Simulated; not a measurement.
# A workflow on As2 (SMILES [As]#[As])

Wanted: a series of 42 runs (HF/STO-3G, UHF/STO-3G, HF/3-21G, UHF/3-21G, HF/6-31G*, UHF/6-31G*, B3LYP/6-31G*, UB3LYP/6-31G*, and more) of As2. 

The calculation is run with an electronic-structure code.

**Experimental background.**

The values describe the free arsenic dimer and come from reference works. For the ground state, X ¹Σg⁺, the compiled equilibrium bond length is 2.103 Å [1] and the compiled harmonic frequency ωe is 429.6 cm⁻¹ [1]. Both refer to the minimum of the potential curve, so a computed bond length and harmonic frequency can be set directly beside them.

The dissociation energy is given as 3.96 eV [1], 91 kcal/mol [3] and 91.6 kcal/mol [4], the last being an old compiled value. The three agree to within 1 kcal/mol, but reference works often draw on the same measurements, so this need not be independent confirmation. The energy is that of breaking the whole triple bond, and the separated atoms have to be computed in their spin-polarised quartet ground state.

The first ionisation potential is compiled as 9.69 eV [2]. It is a difference in total energy between cation and molecule, not an orbital energy.

The enthalpy of formation of the gas from the elements is listed as 53.30 kcal/mol at 0 K [5] and 53.1 kcal/mol at 298.15 K [5]. These are old values and later evaluations are lower, so neither is a sound benchmark. The comparison would also test the description of solid arsenic, the reference state, as much as that of the molecule.

Sources

[1] a printed reference work, on molecular orbitals and spectroscopic parameters of dimers
[2] a printed reference work, on ionic radii, ionisation potentials and electron affinities
[3] a printed reference work, on polar covalent bond energies of small molecules
[4] a printed reference work, on covalent bond energies and electronegativity of elements
[5] a printed reference work, on standard thermochemical data for arsenic and barium compounds

The runs below aren't set against these values.

## (1) Starting point

The species is As2 (2 atoms), meant as a singlet with charge 0. As SMILES, `[As]#[As]`. Geometry: relaxed at PBE0-D4/def2-TZVP. The run starts from this shape.

Bond lengths: As1–As2 2.089 Å.

## (2) A structure relaxation at HF/STO-3G (paw set gaussian, start density atoms) (run 1)

File in.yaml:

```yaml
crystal:
  periodic: [false, false, false]
  atoms:
    - {symbol: As, position_ang: [0.000000, -0.000000, 0.002480]}
    - {symbol: As, position_ang: [-0.000000, 0.000000, 2.091490]}
basis:
  gaussian:
    orbitals: STO-3G
hamiltonian:
  xc: hf
relax:
  f_tol: 0.002
output: {orbitals: {seedname: orbitals}}
```

On the command line:

```sh
$ dft run in.yaml --threads 1 --pin off --max-ram 3480MiB --events-out events.jsonl --progress --plain --runs-dir runs
```

Output, cut to the lines that bear on the results:

```text
Warning: RAYON_NUM_THREADS=1 ignored (pool sized by the plan → 1); use --threads N
[...]
Functional definition: HF
  name "HF"
[...]
365 factors; integrals over basis functions are off by at most 4.0e-6 eV
[...]
mean field -120234.91354843 eV, -4418.5515747534 hartree, gradient 6.8e-5 eV, S^2 0.000000; 0 other end points of the search recorded, 0 dependent functions left out
[...]
reference -120234.91354843 eV, -4418.5515747534 hartree; 33, 33 occupied and 3, 3 virtual orbitals, 365 factors
relax step   1: F+E_penalty+E_count = -120234.91354843 eV  Δ(F+E_penalty+E_count) = +0.000e0 eV  max|allowed force component| = 4.279e0 eV/Å  Δτ_max = 0.0000 Å  (21 SCF iters, accepted)
[...]
relax step   5: F+E_penalty+E_count = -120235.16620848 eV  Δ(F+E_penalty+E_count) = -7.833e-6 eV  max|allowed force component| = 1.381e-2 eV/Å  Δτ_max = 0.0005 Å  (20 SCF iters, accepted)
[...]
relax step   6: F+E_penalty+E_count = -120235.16621050 eV  Δ(F+E_penalty+E_count) = -2.020e-6 eV  max|allowed force component| = 7.024e-6 eV/Å  Δτ_max = 0.0001 Å  (18 SCF iters, accepted)
365 factors; integrals over basis functions are off by at most 5.3e-6 eV
mean field -120235.16621050 eV, -4418.5608599133 hartree, gradient 3.8e-6 eV, S^2 0.000000; 1 other end points of the search recorded, 0 dependent functions left out
[...]
reference -120235.16621050 eV, -4418.5608599133 hartree; 33, 33 occupied and 3, 3 virtual orbitals, 365 factors
Total energy: -120235.16621050 eV, -4418.5608599133 hartree
Atom 0 at     0.000000     0.000000     0.057725 Å, force    -0.000000    -0.000000    -0.000007 eV/Å
Atom 1 at    -0.000000    -0.000000     2.036245 Å, force     0.000000     0.000000     0.000007 eV/Å
Dipole moment:     0.000000     0.000000    -0.000000 e Å
```

Run time: 1.7 s. Hardware: 1 thread of Arm Neoverse V2, shared host; peak memory 0.083 GiB.

Step by step:

```
step  energy from the first frame kept (eV)  largest force (eV/Å)
   1                                 0.0000                4.2792
   2                                 0.0631                6.2837
   3                                -0.2523                0.1910
   4                                -0.2527                0.0305
   5                                -0.2527                0.0138
   6                                -0.2527                0.0000
```

After the run. Bond lengths: As1–As2 1.979 Å.

## (3) The harmonic vibrations at HF/STO-3G (paw set gaussian, start density atoms) (run 2)

File in.yaml:

```yaml
crystal:
  periodic: [false, false, false]
  atoms:
    - {symbol: As, position_ang: [0.000000, 0.000000, 0.057725]}
    - {symbol: As, position_ang: [-0.000000, -0.000000, 2.036245]}
basis:
  gaussian:
    orbitals: STO-3G
total_charge: 0
magnetization:
  spin_polarized: false
hamiltonian:
  xc: hf
phonons:
  temperatures: {t_min: 298.15, t_max: 298.15, t_step: 1}
```

On the command line:

```sh
$ dft run in.yaml --threads 1 --pin off --max-ram 3480MiB --events-out events.jsonl --progress --plain --runs-dir runs
```

Output, cut to the lines that bear on the results:

```text
Warning: RAYON_NUM_THREADS=1 ignored (pool sized by the plan → 1); use --threads N
[... 2 set-up lines as earlier in the session ...]
[...]
369 factors; integrals over basis functions are off by at most 4.0e-6 eV
[...]
mean field -120235.16623138 eV, -4418.5608606806 hartree, gradient 7.0e-6 eV, S^2 0.000000; 0 other end points of the search recorded, 0 dependent functions left out
[...]
reference -120235.16623138 eV, -4418.5608606806 hartree; 33, 33 occupied and 3, 3 virtual orbitals, 369 factors
[...]
369 factors; integrals over basis functions are off by at most 4.0e-6 eV
mean field -120235.16623138 eV, -4418.5608606806 hartree, gradient 2.9e-6 eV, S^2 0.000000; 0 other end points of the search recorded, 0 dependent functions left out
[...]
reference -120235.16623138 eV, -4418.5608606806 hartree; 33, 33 occupied and 3, 3 virtual orbitals, 369 factors
[...]
369 factors; integrals over basis functions are off by at most 4.0e-6 eV
[...]
369 factors; integrals over basis functions are off by at most 4.0e-6 eV
mean field -120235.16608351 eV, -4418.5608552464 hartree, gradient 3.8e-6 eV, S^2 0.000000; 0 other end points of the search recorded, 0 dependent functions left out
[...]
reference -120235.16608351 eV, -4418.5608552464 hartree; 33, 33 occupied and 3, 3 virtual orbitals, 369 factors
[...]
369 factors; integrals over basis functions are off by at most 4.0e-6 eV
mean field -120235.16608379 eV, -4418.5608552565 hartree, gradient 3.8e-6 eV, S^2 0.000000; 0 other end points of the search recorded, 0 dependent functions left out
[...]
reference -120235.16608379 eV, -4418.5608552565 hartree; 33, 33 occupied and 3, 3 virtual orbitals, 369 factors
Total energy: -120235.16623138 eV, -4418.5608606806 hartree
Atom 0 at     0.000000     0.000000     0.057725 Å, force     0.000000     0.000000     0.000130 eV/Å
Atom 1 at     0.000000     0.000000     2.036245 Å, force    -0.000000    -0.000000    -0.000130 eV/Å
Dipole moment:    -0.000000    -0.000000     0.000000 e Å
Vibrations: 585.81 cm⁻¹, zero-point energy 0.036316 eV
```

Wall time 1.6 s (1 thread of Arm Neoverse V2, shared host); peak memory 0.082 GiB.

Runs 3 to 24 aren't shown in full; the table further down has their settings and results.

## (4) A geometry optimisation at BLYP/cc-pVTZ (paw set gaussian, start density atoms) (run 25)

File in.yaml:

```yaml
crystal:
  periodic: [false, false, false]
  atoms:
    - {symbol: As, position_ang: [0.000000, -0.000000, 0.002480]}
    - {symbol: As, position_ang: [-0.000000, 0.000000, 2.091490]}
basis:
  gaussian:
    orbitals: cc-pVTZ
output:
  orbitals: {seedname: orbitals}
hamiltonian:
  xc: {name: BLYP}
relax:
  f_tol: 0.002
```

On the command line:

```sh
$ dft run in.yaml --threads 1 --pin off --max-ram 3480MiB --events-out events.jsonl --progress --plain --runs-dir runs
```

Output, cut to the lines that bear on the results:

```text
Warning: RAYON_NUM_THREADS=1 ignored (pool sized by the plan → 1); use --threads N
[...]
Functional definition: BLYP
  name "BLYP"
[...]
742 factors; their error is unknown
[...]
mean field -121688.15917241 eV, -4471.9573663891 hartree, gradient 7.2e-6 eV, S^2 0.000000; 0 other end points of the search recorded, 0 dependent functions left out
[...]
reference -121688.15940408 eV, -4471.9573749029 hartree; 33, 33 occupied and 53, 53 virtual orbitals, 742 factors
relax step   1: F+E_penalty+E_count = -121688.15917241 eV  Δ(F+E_penalty+E_count) = +0.000e0 eV  max|allowed force component| = 1.231e0 eV/Å  Δτ_max = 0.0000 Å  (24 SCF iters, accepted)
[...]
relax step   3: F+E_penalty+E_count = -121688.18644470 eV  Δ(F+E_penalty+E_count) = -3.362e-3 eV  max|allowed force component| = 3.568e-2 eV/Å  Δτ_max = 0.0077 Å  (25 SCF iters, accepted)
[...]
relax step   4: F+E_penalty+E_count = -121688.18647106 eV  Δ(F+E_penalty+E_count) = -2.636e-5 eV  max|allowed force component| = 2.948e-4 eV/Å  Δτ_max = 0.0007 Å  (19 SCF iters, accepted)
742 factors; their error is unknown
[...]
mean field -121688.18647106 eV, -4471.9583695963 hartree, gradient 1.2e-5 eV, S^2 0.000000; 1 other end points of the search recorded, 0 dependent functions left out
[...]
reference -121688.18670418 eV, -4471.9583781632 hartree; 33, 33 occupied and 53, 53 virtual orbitals, 742 factors
Total energy: -121688.18670418 eV, -4471.9583781632 hartree
Atom 0 at     0.000000     0.000000    -0.020457 Å, force    -0.000000     0.000000     0.000295 eV/Å
Atom 1 at    -0.000000    -0.000000     2.114427 Å, force     0.000000     0.000000    -0.000295 eV/Å
Dipole moment:    -0.000000    -0.000000    -0.000000 e Å
```

Run time: 6.9 s. Hardware: 1 thread of Arm Neoverse V2, shared host; peak memory 0.14 GiB.

The path in brief:

```
step  energy from the first frame kept (eV)  largest force (eV/Å)
   1                                 0.0000                1.2308
   2                                -0.0239                0.3954
   3                                -0.0273                0.0357
   4                                -0.0273                0.0003
```

After the run. Bond lengths: As1–As2 2.135 Å.

Runs 26 to 41 aren't shown in full; the table further down has their settings and results.

## (5) The doublet cation: a structure relaxation at UHF/cc-pVTZ (paw set gaussian, start density atoms) (run 42)

File in.yaml:

```yaml
crystal:
  periodic: [false, false, false]
  atoms:
    - {symbol: As, position_ang: [-0.000000, 0.000000, 0.016667]}
    - {symbol: As, position_ang: [0.000000, -0.000000, 2.077303]}
basis:
  gaussian:
    orbitals: cc-pVTZ
total_charge: 1
magnetization:
  spin_polarized: true
  initial_magnetization: 1
hamiltonian:
  xc: hf
relax: {}
```

On the command line:

```sh
$ dft run in.yaml --threads 1 --pin off --max-ram 3480MiB --events-out events.jsonl --progress --plain --runs-dir runs
```

Output, cut to the lines that bear on the results:

```text
Warning: RAYON_NUM_THREADS=1 ignored (pool sized by the plan → 1); use --threads N
[...]
[... 2 set-up lines as earlier in the session ...]
[...]
609 factors; integrals over basis functions are off by at most 3.8e-4 eV
[...]
mean field -121585.29802273 eV, -4468.1772888604 hartree, gradient 1.7e-6 eV, S^2 1.054688; 8 other end points of the search recorded, 0 dependent functions left out
[...]
reference -121585.29802273 eV, -4468.1772888604 hartree; 33, 32 occupied and 53, 54 virtual orbitals, 609 factors
relax step   1: F+E_penalty+E_count = -121585.29802273 eV  Δ(F+E_penalty+E_count) = +0.000e0 eV  max|allowed force component| = 4.079e0 eV/Å  Δτ_max = 0.0000 Å  (491 SCF iters, accepted)
[...]
relax step   4: F+E_penalty+E_count = -121585.63469254 eV  Δ(F+E_penalty+E_count) = -3.329e-5 eV  max|allowed force component| = 2.554e-2 eV/Å  Δτ_max = 0.0023 Å  (109 SCF iters, accepted)
[...]
relax step   5: F+E_penalty+E_count = -121585.63471570 eV  Δ(F+E_penalty+E_count) = -2.315e-5 eV  max|allowed force component| = 2.088e-5 eV/Å  Δτ_max = 0.0009 Å  (108 SCF iters, accepted)
609 factors; integrals over basis functions are off by at most 3.0e-4 eV
[...]
mean field -121585.63471570 eV, -4468.1896620987 hartree, gradient 2.4e-5 eV, S^2 1.392034; 8 other end points of the search recorded, 0 dependent functions left out
[...]
reference -121585.63471570 eV, -4468.1896620987 hartree; 33, 32 occupied and 53, 54 virtual orbitals, 609 factors
Total energy: -121585.63471570 eV, -4468.1896620987 hartree
Atom 0 at    -0.000000     0.000000    -0.077776 Å, force    -0.000000    -0.000000    -0.000021 eV/Å
Atom 1 at     0.000000    -0.000000     2.171746 Å, force     0.000000     0.000000     0.000021 eV/Å
Dipole moment:    -0.000000    -0.000000    -0.096115 e Å
```

Run time: 36 s. Hardware: 1 thread of Arm Neoverse V2, shared host; peak memory 0.22 GiB.

Step by step:

```
step  energy from the first frame kept (eV)  largest force (eV/Å)
   1                                 0.0000                4.0786
   2                                -0.3314                0.3691
   3                                -0.3366                0.0402
   4                                -0.3367                0.0255
   5                                -0.3367                0.0000
```

After the run. Bond lengths: As1–As2 2.250 Å.

## (6) All runs side by side

```
run                                                                       level         task  walk f tol  partner   energy (Eh)  dipole moment (D)  wall time
  1                           HF/STO-3G (paw set gaussian, start density atoms)     optimise       0.002     base  -4418.560860               0.00      1.7 s
  2                           HF/STO-3G (paw set gaussian, start density atoms)  frequencies           –     base  -4418.560861               0.00      1.6 s
  3                          UHF/STO-3G (paw set gaussian, start density atoms)       energy           –   cation  -4418.332093                  –      1.9 s
  4                          UHF/STO-3G (paw set gaussian, start density atoms)     optimise           –   cation  -4418.361775                  –      5.1 s
  5                            HF/3-21G (paw set gaussian, start density atoms)     optimise       0.002     base  -4446.875215               0.00      1.5 s
  6                            HF/3-21G (paw set gaussian, start density atoms)  frequencies           –     base  -4446.875215               0.00      1.7 s
  7                           UHF/3-21G (paw set gaussian, start density atoms)       energy           –   cation  -4446.563970                  –      3.3 s
  8                           UHF/3-21G (paw set gaussian, start density atoms)     optimise           –   cation  -4446.592903                  –      9.3 s
  9      HF/6-31G* (Cartesian functions, paw set gaussian, start density atoms)     optimise       0.002     base  -4467.822362               0.00      6.9 s
 10      HF/6-31G* (Cartesian functions, paw set gaussian, start density atoms)  frequencies           –     base  -4467.822362               0.00      7.5 s
 11     UHF/6-31G* (Cartesian functions, paw set gaussian, start density atoms)       energy           –   cation  -4467.504717                  –      7.8 s
 12     UHF/6-31G* (Cartesian functions, paw set gaussian, start density atoms)     optimise           –   cation  -4467.517972                  –       28 s
 13   B3LYP/6-31G* (Cartesian functions, paw set gaussian, start density atoms)     optimise       0.002     base  -4471.278486               0.00      8.7 s
 14   B3LYP/6-31G* (Cartesian functions, paw set gaussian, start density atoms)  frequencies           –     base  -4471.278486               0.00       10 s
 15  UB3LYP/6-31G* (Cartesian functions, paw set gaussian, start density atoms)       energy           –   cation  -4470.922288                  –      3.9 s
 16  UB3LYP/6-31G* (Cartesian functions, paw set gaussian, start density atoms)     optimise           –   cation  -4470.926690                  –       16 s
 17                        PBE/def2-SVP (paw set gaussian, start density atoms)     optimise       0.002     base  -4470.546055               0.00      3.9 s
 18                        PBE/def2-SVP (paw set gaussian, start density atoms)  frequencies           –     base  -4470.546055               0.00      3.9 s
 19                       UPBE/def2-SVP (paw set gaussian, start density atoms)       energy           –   cation  -4470.189903                  –      3.9 s
 20                       UPBE/def2-SVP (paw set gaussian, start density atoms)     optimise           –   cation  -4470.194496                  –       12 s
 21     MP2/6-31G* (Cartesian functions, paw set gaussian, start density atoms)     optimise       0.002     base  -4468.360501               0.00       11 s
 22     MP2/6-31G* (Cartesian functions, paw set gaussian, start density atoms)  frequencies           –     base  -4468.360501               0.00       13 s
 23    UMP2/6-31G* (Cartesian functions, paw set gaussian, start density atoms)       energy           –   cation  -4467.981292                  –       12 s
 24    UMP2/6-31G* (Cartesian functions, paw set gaussian, start density atoms)     optimise           –   cation  -4467.981580                  –       30 s
 25                        BLYP/cc-pVTZ (paw set gaussian, start density atoms)     optimise       0.002     base  -4471.958378               0.00      6.9 s
 26                        BLYP/cc-pVTZ (paw set gaussian, start density atoms)  frequencies           –     base  -4471.958378               0.00      6.6 s
 27                       UBLYP/cc-pVTZ (paw set gaussian, start density atoms)       energy           –   cation  -4471.608961                  –      6.6 s
 28                       UBLYP/cc-pVTZ (paw set gaussian, start density atoms)     optimise           –   cation  -4471.613371                  –       21 s
 29                PBE-D3(BJ)/def2-TZVP (paw set gaussian, start density atoms)     optimise       0.002     base  -4471.099304               0.00      6.3 s
 30                PBE-D3(BJ)/def2-TZVP (paw set gaussian, start density atoms)  frequencies           –     base  -4471.099304               0.00      6.6 s
 31               UPBE-D3(BJ)/def2-TZVP (paw set gaussian, start density atoms)       energy           –   cation  -4470.743598                  –      6.3 s
 32               UPBE-D3(BJ)/def2-TZVP (paw set gaussian, start density atoms)     optimise           –   cation  -4470.748005                  –       20 s
 33                     SVWN5/def2-TZVP (paw set gaussian, start density atoms)     optimise       0.002     base  -4465.225303               0.00      3.6 s
 34                     SVWN5/def2-TZVP (paw set gaussian, start density atoms)  frequencies           –     base  -4465.225303               0.00      5.1 s
 35                    USVWN5/def2-TZVP (paw set gaussian, start density atoms)       energy           –   cation  -4464.856884                  –      3.6 s
 36                    USVWN5/def2-TZVP (paw set gaussian, start density atoms)     optimise           –   cation  -4464.861434                  –       11 s
 37                      B2PLYP/cc-pVTZ (paw set gaussian, start density atoms)     optimise       0.002     base  -4471.077209               0.00       26 s
 38                      B2PLYP/cc-pVTZ (paw set gaussian, start density atoms)  frequencies           –     base  -4471.077209               0.00       35 s
 39                          HF/cc-pVTZ (paw set gaussian, start density atoms)     optimise       0.002     base  -4468.493570               0.00      8.1 s
 40                          HF/cc-pVTZ (paw set gaussian, start density atoms)  frequencies           –     base  -4468.493570               0.00      8.7 s
 41                         UHF/cc-pVTZ (paw set gaussian, start density atoms)       energy           –   cation  -4468.177289                  –       12 s
 42                         UHF/cc-pVTZ (paw set gaussian, start density atoms)     optimise           –   cation  -4468.189662                  –       36 s
```

## (7) What came out

```
                                                                                     quantity           value
                                              doublet cation, run 42: total energy at the end  -4468.18966 Eh
                                                          doublet cation, run 42: bond length         2.250 Å
                                                                 doublet cation, run 42: ⟨S²⟩           1.392
                                 vertical ionisation energy (to the doublet cation), HF/3-21G        8.469 eV
                             vertical ionisation energy (to the doublet cation), B3LYP/6-31G*        9.693 eV
                             vertical ionisation energy (to the doublet cation), BLYP/cc-pVTZ        9.508 eV
                          vertical ionisation energy (to the doublet cation), SVWN5/def2-TZVP       10.025 eV
           adiabatic ionisation energy (to the doublet cation, no zero-point term), HF/6-31G*        8.283 eV
        adiabatic ionisation energy (to the doublet cation, no zero-point term), B3LYP/6-31G*        9.573 eV
        adiabatic ionisation energy (to the doublet cation, no zero-point term), BLYP/cc-pVTZ        9.388 eV
adiabatic ionisation energy (to the doublet cation, no zero-point term), PBE-D3(BJ)/def2-TZVP        9.559 eV
```

What this shows: At HF/3-21G: the vertical ionisation energy comes to 8.47 eV (817 kJ/mol). Its partner is spin-contaminated (⟨S²⟩ = 1.95 against 0.75), so the difference is in doubt. At B3LYP/6-31G*: the vertical ionisation energy comes to 9.69 eV (935 kJ/mol). At BLYP/cc-pVTZ: the vertical ionisation energy comes to 9.51 eV (219 kcal/mol). At SVWN5/def2-TZVP: removing an electron at fixed nuclei costs 10.03 eV (967 kJ/mol). At HF/6-31G*: the adiabatic ionisation energy (to the doublet cation, no zero-point term) is 8.28 eV (191 kcal/mol). Totals of different functionals can't be ranked against each other. In runs 21, 22, 37, 38 the log says that unrestricted orbitals would lower the reference, so the values rest on an unstable closed-shell determinant (other closed-shell runs at this shape may share the fault). In runs 1, 2, 3, 4 the basis is minimal, so the values are rough. Spin contamination of the reference: run 8 ⟨S²⟩ = 2.60, run 4 ⟨S²⟩ = 2.46, run 7 ⟨S²⟩ = 1.95, run 3 ⟨S²⟩ = 1.73, run 12 ⟨S²⟩ = 1.42, run 42 ⟨S²⟩ = 1.39 (the largest). Where it is this large, the reference is a mixture of spin states, and values that rest on it are in doubt. All runs together took 7.2 min, the longest 36 s.
